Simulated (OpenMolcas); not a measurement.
# KBr (SMILES [K][Br]): RI-MP2/6-31G (RICD fitting, fitting threshold 1e-06)

What is the energy change on altering one bond length of KBr at RI-MP2/6-31G (RICD fitting, fitting threshold 1e-06)? 

The calculation is run with OpenMolcas 26.06.

1 further run of the same task is left out (set aside as unsound or not needed).

**What is known from experiment.**

Q: How long is the bond?
A: The equilibrium K–Br separation is given as 0.282 nm in a reference work [3]. This applies to the isolated molecule, not to the crystal.

Q: How much energy is needed to break it?
A: Reference works give 3.97 eV [3], 91.5 kcal/mol [4] and 378.7 kJ/mol [2]. The first two agree within rounding, and the third is lower by about 4 kJ/mol, or 0.04 eV. Spin–orbit coupling matters more than this spread: it lowers the ground level of the free bromine atom by about 0.15 eV, so a calculation that omits it gives a dissociation energy too high by about that amount.

Q: How large is the dipole moment?
A: Two compiled magnitudes are 10.63 D [5] and 10.41 D [6]. The second is an older value, and later measurements support the first.

Q: Does the molecule bind an extra electron?
A: Yes. The compiled electron affinity of the neutral molecule is 0.642 ± 0.01 eV [1], so the anion is stable against loss of the electron.

Q: What is known of the field gradient at the bromine nucleus?
A: The quadrupole coupling constant of ⁷⁹Br has a magnitude of 10.244 MHz in a 1955 compilation [7]. Comparing it with a computed field gradient also requires the nuclear quadrupole moment of ⁷⁹Br.

Sources

[1] a printed reference work, on electron affinities of molecules and radicals
[2] a printed reference work, on melting points, boiling points and bond dissociation energies
[3] a printed reference work, on ionic bonding in diatomic molecules
[4] a printed reference work, on polar covalence and bond energies of gaseous halides
[5] a printed reference work, on molecular shape, bond polarity and dipole moments
[6] a printed reference work, on bond lengths and dipole moments of small molecules
[7] a printed reference work, on nuclear quadrupole coupling in diatomic halides

The runs below aren't set against these values.

## 1. Starting point

KBr has 2 atoms, charge 0, and is taken as a singlet. SMILES: `[K][Br]`. The shape is that of a PBE0-D4/def2-TZVP optimisation.

Bond lengths: K1–Br2 2.848 Å.

## 2. Energy and forces at RI-MP2/6-31G (RICD fitting, fitting threshold 1e-06)

Contents of struct.xyz:

```xyz
2

K      1.227000    -0.459700     0.613400
Br    -1.197500     0.399500    -0.609300
```

Contents of job.inp:

```
>>> EXPORT MOLCAS_PRINT=2

&GATEWAY
 BasLib = $CurrDir
 Coord = struct.xyz
 Basis = 6-31G
 Group = NoSym
 RICD
 CDThreshold = 1e-06

&SEWARD

&SCF
 PrOrbitals = 0

&MBPT2
 Frozen = 14
 Grdt

&ALASKA
```

The basis set 6-31G is read from a file made from the Basis Set Exchange's data (not shown).

Run with:

```
$ export MOLCAS_MEM=1860
$ pymolcas job.inp > job.log
```

Standard output:

```text
--- Start Module: gateway ---

                                              &GATEWAY

                       available to each process: 1.9 GB of memory, 1 thread

 Basis Set     1 Label: K.6-31G
 Basis set is read from library:.
 basistype.tbl is not found

 Basis Set     2 Label: BR.6-31G
 Basis set is read from library:.
 basistype.tbl is not found

++    Symmetry information:
      ---------------------

                    Character Table for C1

                             E
                    a        1  x, y, xy, Rz, z, xz, Ry, yz, Rx, I
--

++    Basis set information:
      ----------------------

      Basis set label: K.6-31G.........

      Electronic valence basis set:
      ------------------
      Associated Effective Charge  19.000000 au
      Associated Actual Charge     19.000000 au
      Nuclear Model: Point charge

      Shell  nPrim  nBasis  Cartesian Spherical Contaminant
         s      22       5        X
         p      16       4        X
         d       4       2                 X

      Basis set label: BR.6-31G.........

      Electronic valence basis set:
      ------------------
      Associated Effective Charge  35.000000 au
      Associated Actual Charge     35.000000 au
      Nuclear Model: Point charge

      Shell  nPrim  nBasis  Cartesian Spherical Contaminant
         s      22       5        X
         p      16       4        X
         d       4       2                 X
--

++    Molecular structure info:
      -------------------------

                    ************************************************
                    **** Cartesian Coordinates / bohr, angstrom ****
                    ************************************************

     Center  Label                x              y              z                     x              y              z
        1      K1               2.318694      -0.868707       1.159158              1.227000      -0.459700       0.613400
        2      BR2             -2.262947       0.754946      -1.151410             -1.197500       0.399500      -0.609300
--

            Nuclear Potential Energy            123.55898400 au

--- Stop Module: gateway /rc=_RC_ALL_IS_WELL_ ---
--- Module gateway spent 3 seconds ---

--- Start Module: seward ---

                                              &SEWARD

                       available to each process: 1.9 GB of memory, 1 thread

               SEWARD will generate:
                  Multipole Moment integrals up to order  2
                  Kinetic Energy integrals
                  Nuclear Attraction integrals (point charge)
                  One-Electron Hamiltonian integrals
                  Velocity integrals
                  Orbital angular momentum around ( -0.7486   0.2183  -0.3877 )
                  Velocity quadrupole around ( -0.7486   0.2183  -0.3877 )
                  RI decomposed two-electron repulsion integrals stored Cholesky style
                   - acCD auxiliary basis
                   - CD Threshold:   1.00E-06

                   Integrals are discarded if absolute value <: 1.00E-14
                   Integral cutoff threshold is set to       <: 1.00E-16

            Nuclear Potential Energy            123.55898400 au

      Basis set specifications :
      Symmetry species         a
      Basis functions           54

--- Stop Module: seward /rc=_RC_ALL_IS_WELL_ ---

--- Start Module: scf ---

                                                &SCF

                       available to each process: 1.9 GB of memory, 1 thread

++    Input section:
      --------------

      Header of the integral files:

      Cartesian coordinates in angstrom:
      -----------------------------------------------------
      No.  Label        X            Y            Z
      -----------------------------------------------------
       1   K1         1.22700000  -0.45970000   0.61340000
       2   BR2       -1.19750000   0.39950000  -0.60930000
      -----------------------------------------------------
      Nuclear repulsion energy =  123.55898400
--

++    Orbital specifications:
      -----------------------

      Symmetry species               1
                                     a
      Frozen orbitals                0
      Occupied orbitals             27
      Secondary orbitals            27
      Deleted orbitals               0
      Total number of orbitals      54
      Number of basis functions     54
--

      Molecular charge                           0.000

++    Optimization specifications:
      ----------------------------

      SCF Algorithm: LK-RI/DF
      LK screening threshold:                     4.50E-02
      Local-Exchange (LK) algorithm.
       - the density matrix is decomposed
      The actual AO density is used
      Number of density matrices in core                 5
      Maximum number of NDDO SCF iterations            400
      Maximum number of HF SCF iterations              400
      Threshold for SCF energy change             1.00E-09
      Threshold for density matrix                1.00E-04
      Threshold for Fock matrix                   1.50E-04
      Threshold for linear dependence             1.00E-09
      Threshold at which DIIS is turned on        1.50E-01
      Maximum depth in the DIIS procedure                5
      Maximum depth in the BFGS Hessian update          30
      Threshold at which QNR/C2DIIS is turned on  7.50E-02
      Threshold for Norm(delta) (QNR/C2DIIS)      1.00E-03
      All orbitals punched on: SCFORB
--

      Input vectors read from INPORB
      Orbital file label: *Guess orbitals

++ Convergence information
                                   SCF        iterations: Energy and convergence statistics

Iter     Tot. SCF        One-elec.       Two-elec.     Energy      Max Dij or  Max Fij      DNorm      TNorm      AccCon     Time
         Energy          Energy          Energy        Change      Delta Norm                                                in Sec.

 The total and one-electron energies are shifted by a value of      3000. a.u.

   1  -171.200850294 -1663.609869410  1368.850035118   0.00E+00    1.41E-01*   3.46E-01*    1.27E+01   3.44E+02   None         0.
   2  -171.260836170 -1656.398756452  1361.578936283  -6.00E-02*   4.01E-02*   1.64E-02*    1.26E+01   3.43E+02   EDIIS        0.
   3  -171.263481284 -1659.011531195  1364.189065913  -2.65E-03*   1.63E-02*   7.61E-03*    1.26E+01   3.43E+02   c2DIIS       0.
   4  -171.263857844 -1658.307859809  1363.485017967  -3.77E-04*   4.30E-03*   1.02E-03*    1.26E+01   3.43E+02   QNRc2DIIS    0.
   5  -171.263880931 -1658.268393056  1363.445528127  -2.31E-05*   2.88E-03*   3.76E-04*    1.26E+01   3.43E+02   QNRc2DIIS    0.
   6  -171.263884942 -1658.289481114  1363.466612174  -4.01E-06*   2.38E-04    1.33E-04     1.26E+01   3.43E+02   QNRc2DIIS    0.
   7  -171.263885047 -1658.279871932  1363.457002887  -1.05E-07*   1.05E-04    6.13E-05     1.26E+01   3.43E+02   QNRc2DIIS    0.
   8  -171.263885062 -1658.282132314  1363.459263254  -1.50E-08*   1.46E-05    6.37E-06     1.26E+01   3.43E+02   QNRc2DIIS    0.
   9  -171.263885062 -1658.282295843  1363.459426782  -3.24E-10    4.43E-06    8.05E-07     1.26E+01   3.43E+02   QNRc2DIIS    0.

       Convergence after   9 Iterations
--

 *****************************************************************************************************************************
 *                                             SCF/KS-DFT Program, Final results                                             *
 *                                                       Final Results                                                       *
 *****************************************************************************************************************************

::    Total SCF energy                              -3171.2638850621
      One-electron energy                           -4658.2822958428
      Two-electron energy                            1363.4594267825
      Nuclear repulsion energy                        123.5589839982
      Kinetic energy (interpolated)                  3171.2953752655
      Virial theorem                                    0.9999900702
      Total spin, S(S+1)                                0.0000000000
      Total spin, S                                     0.0000000000
      Max non-diagonal density matrix element           0.0000053056
      Max non-diagonal Fock matrix element              0.0000003425

      No orbitals printed

++    Molecular charges:
      ------------------

      Mulliken charges per centre
      ---------------------------

                K1      BR2
      Total   18.2058 35.7942

      N-E      0.7942 -0.7942

      Total electronic charge=   54.000000

      Total            charge=   -0.000000
--

++    Molecular properties:
      ---------------------

      Charge (e):
                      =   -0.0000
      Dipole Moment (debye):
      Origin of the operator (angstrom)=   -0.3961    0.1155   -0.2052
                   X=  1.0077E+01               Y= -3.5711E+00               Z=  5.0819E+00           Total=  1.1837E+01
      Quadrupole Moment (debye*angstrom):
      Origin of the operator (angstrom)=   -0.3961    0.1155   -0.2052
                  XX= -2.2586E+01              XY= -3.2097E+00              XZ=  4.5677E+00              YY= -3.0506E+01
                  YZ= -1.6187E+00              ZZ= -2.9340E+01
      In traceless form (debye*angstrom)
                  XX=  7.3368E+00              XY= -4.8146E+00              XZ=  6.8515E+00              YY= -4.5429E+00
                  YZ= -2.4280E+00              ZZ= -2.7938E+00
--

--- Stop Module: scf /rc=_RC_ALL_IS_WELL_ ---

--- Start Module: mbpt2 ---

                                               &MBPT2

                       available to each process: 1.9 GB of memory, 1 thread

WARNING!
Default frozen orbitals as non valence orbitals is overwritten by user input.
Default values:  20

      Cartesian coordinates in angstrom:
      -----------------------------------------------------
      No.  Label        X            Y            Z
      -----------------------------------------------------
       1   K1         1.22700000  -0.45970000   0.61340000
       2   BR2       -1.19750000   0.39950000  -0.60930000
      -----------------------------------------------------
      Nuclear repulsion energy =  123.55898400

      Contents of RUNFILE file:
      -------------------------

      Symmetry species                           1
                                                 a
      Number of basis functions                 54
      Frozen occupied orbitals                  14
      Active occupied orbitals                  13
      Active external orbitals                  27
      Deleted external orbitals                  0

      Reference numbers of frozen occupied orbitals according to the original input sequence
      symmetry species 1                        1  2  3  4  5  6  7  8  9 10 11 12 13 14

      Energies of the active occupied orbitals

      symmetry species 1                    -3.011003     -3.010684     -3.010684     -3.009800     -3.009800
                                            -1.765763     -0.977149     -0.974311     -0.974311     -0.854004
                                            -0.318388     -0.308639     -0.308639

      Energies of the active external orbitals

      symmetry species 1                    -0.015613      0.025197      0.025197      0.053050      0.078799
                                             0.105841      0.105841      0.138015      0.271030      0.271030
                                             0.285278      0.285278      0.340815      0.578884      0.606332
                                             0.606332      0.690491      1.020244      1.020244      1.040747
                                             1.040747      1.108564      4.563471      4.563471      4.563620
                                             4.563620      4.572443

      ********************************************************************************************************
      *                                               Results                                                *
      ********************************************************************************************************

       SCF energy                           =    -3171.2638850621 a.u.
       Second-order correlation energy      =       -0.2831249943 a.u.
       ( Opposite-Spin contribution         =       -0.1923572567 )

       Total energy                         =    -3171.5470100564 a.u.

       Reference weight ( Cref**2 )         =        0.94000

::    Total MBPT2 energy                            -3171.5470100564

++    Molecular properties:
      ---------------------

      Charge (e):
                      =   -0.0000
      Dipole Moment (debye):
      Origin of the operator (angstrom)=   -0.3961    0.1155   -0.2052
                   X=  9.8312E+00               Y= -3.4840E+00               Z=  4.9580E+00           Total=  1.1549E+01
      Quadrupole Moment (debye*angstrom):
      Origin of the operator (angstrom)=   -0.3961    0.1155   -0.2052
                  XX= -2.2889E+01              XY= -3.2485E+00              XZ=  4.6229E+00              YY= -3.0905E+01
                  YZ= -1.6383E+00              ZZ= -2.9725E+01
      In traceless form (debye*angstrom)
                  XX=  7.4255E+00              XY= -4.8728E+00              XZ=  6.9343E+00              YY= -4.5978E+00
                  YZ= -2.4574E+00              ZZ= -2.8276E+00
--

       Zeroth-order energy (E0)             =    -1807.8044582796 a.u.

       Shanks-type energy S1(E)             =    -3171.5470688601 a.u.

--- Stop Module: mbpt2 /rc=_RC_ALL_IS_WELL_ ---
--- Module mbpt2 spent 1 second ---

--- Start Module: alaska ---

                                              &ALASKA

                       available to each process: 1.9 GB of memory, 1 thread

                     Threshold for contributions to the gradient: 1.000E-07

                    ********************************************
                    * Symmetry Adapted Cartesian Displacements *
                    ********************************************

           Irreducible representation : a
           Basis function(s) of irrep: x, y, xy, Rz, z, xz, Ry, yz, Rx, I

 Basis Label        Type   Center Phase
   1   K1           x         1     1
   2   K1           y         1     1
   3   K1           z         1     1
   4   BR2          x         2     1
   5   BR2          y         2     1
   6   BR2          z         2     1

                     No automatic utilization of translational and rotational invariance of the energy is employed.

 RI-ERI gradients!

 **************************************************
 *              Molecular gradients               *
 **************************************************

  Irreducible representation: a
 ------------------------------------------------------------------------------------------
                              X                       Y                       Z
 ------------------------------------------------------------------------------------------
  K1               -4.89364193115804E-03    1.73422031230963E-03   -2.46791337978181E-03
  BR2               4.89364193112962E-03   -1.73422031230608E-03    2.46791337978536E-03
 ------------------------------------------------------------------------------------------

--- Stop Module: alaska /rc=_RC_ALL_IS_WELL_ ---
--- Module alaska spent 1 second ---

.##################.
.# Happy landing! #.
.##################.

    Timing: Wall=7.52 User=6.58 System=0.93
```

Wall time 7.8 s (1 thread of Arm Neoverse V1, shared host); peak memory 0.15 GiB.

(Part 1 of 2 ends here.)
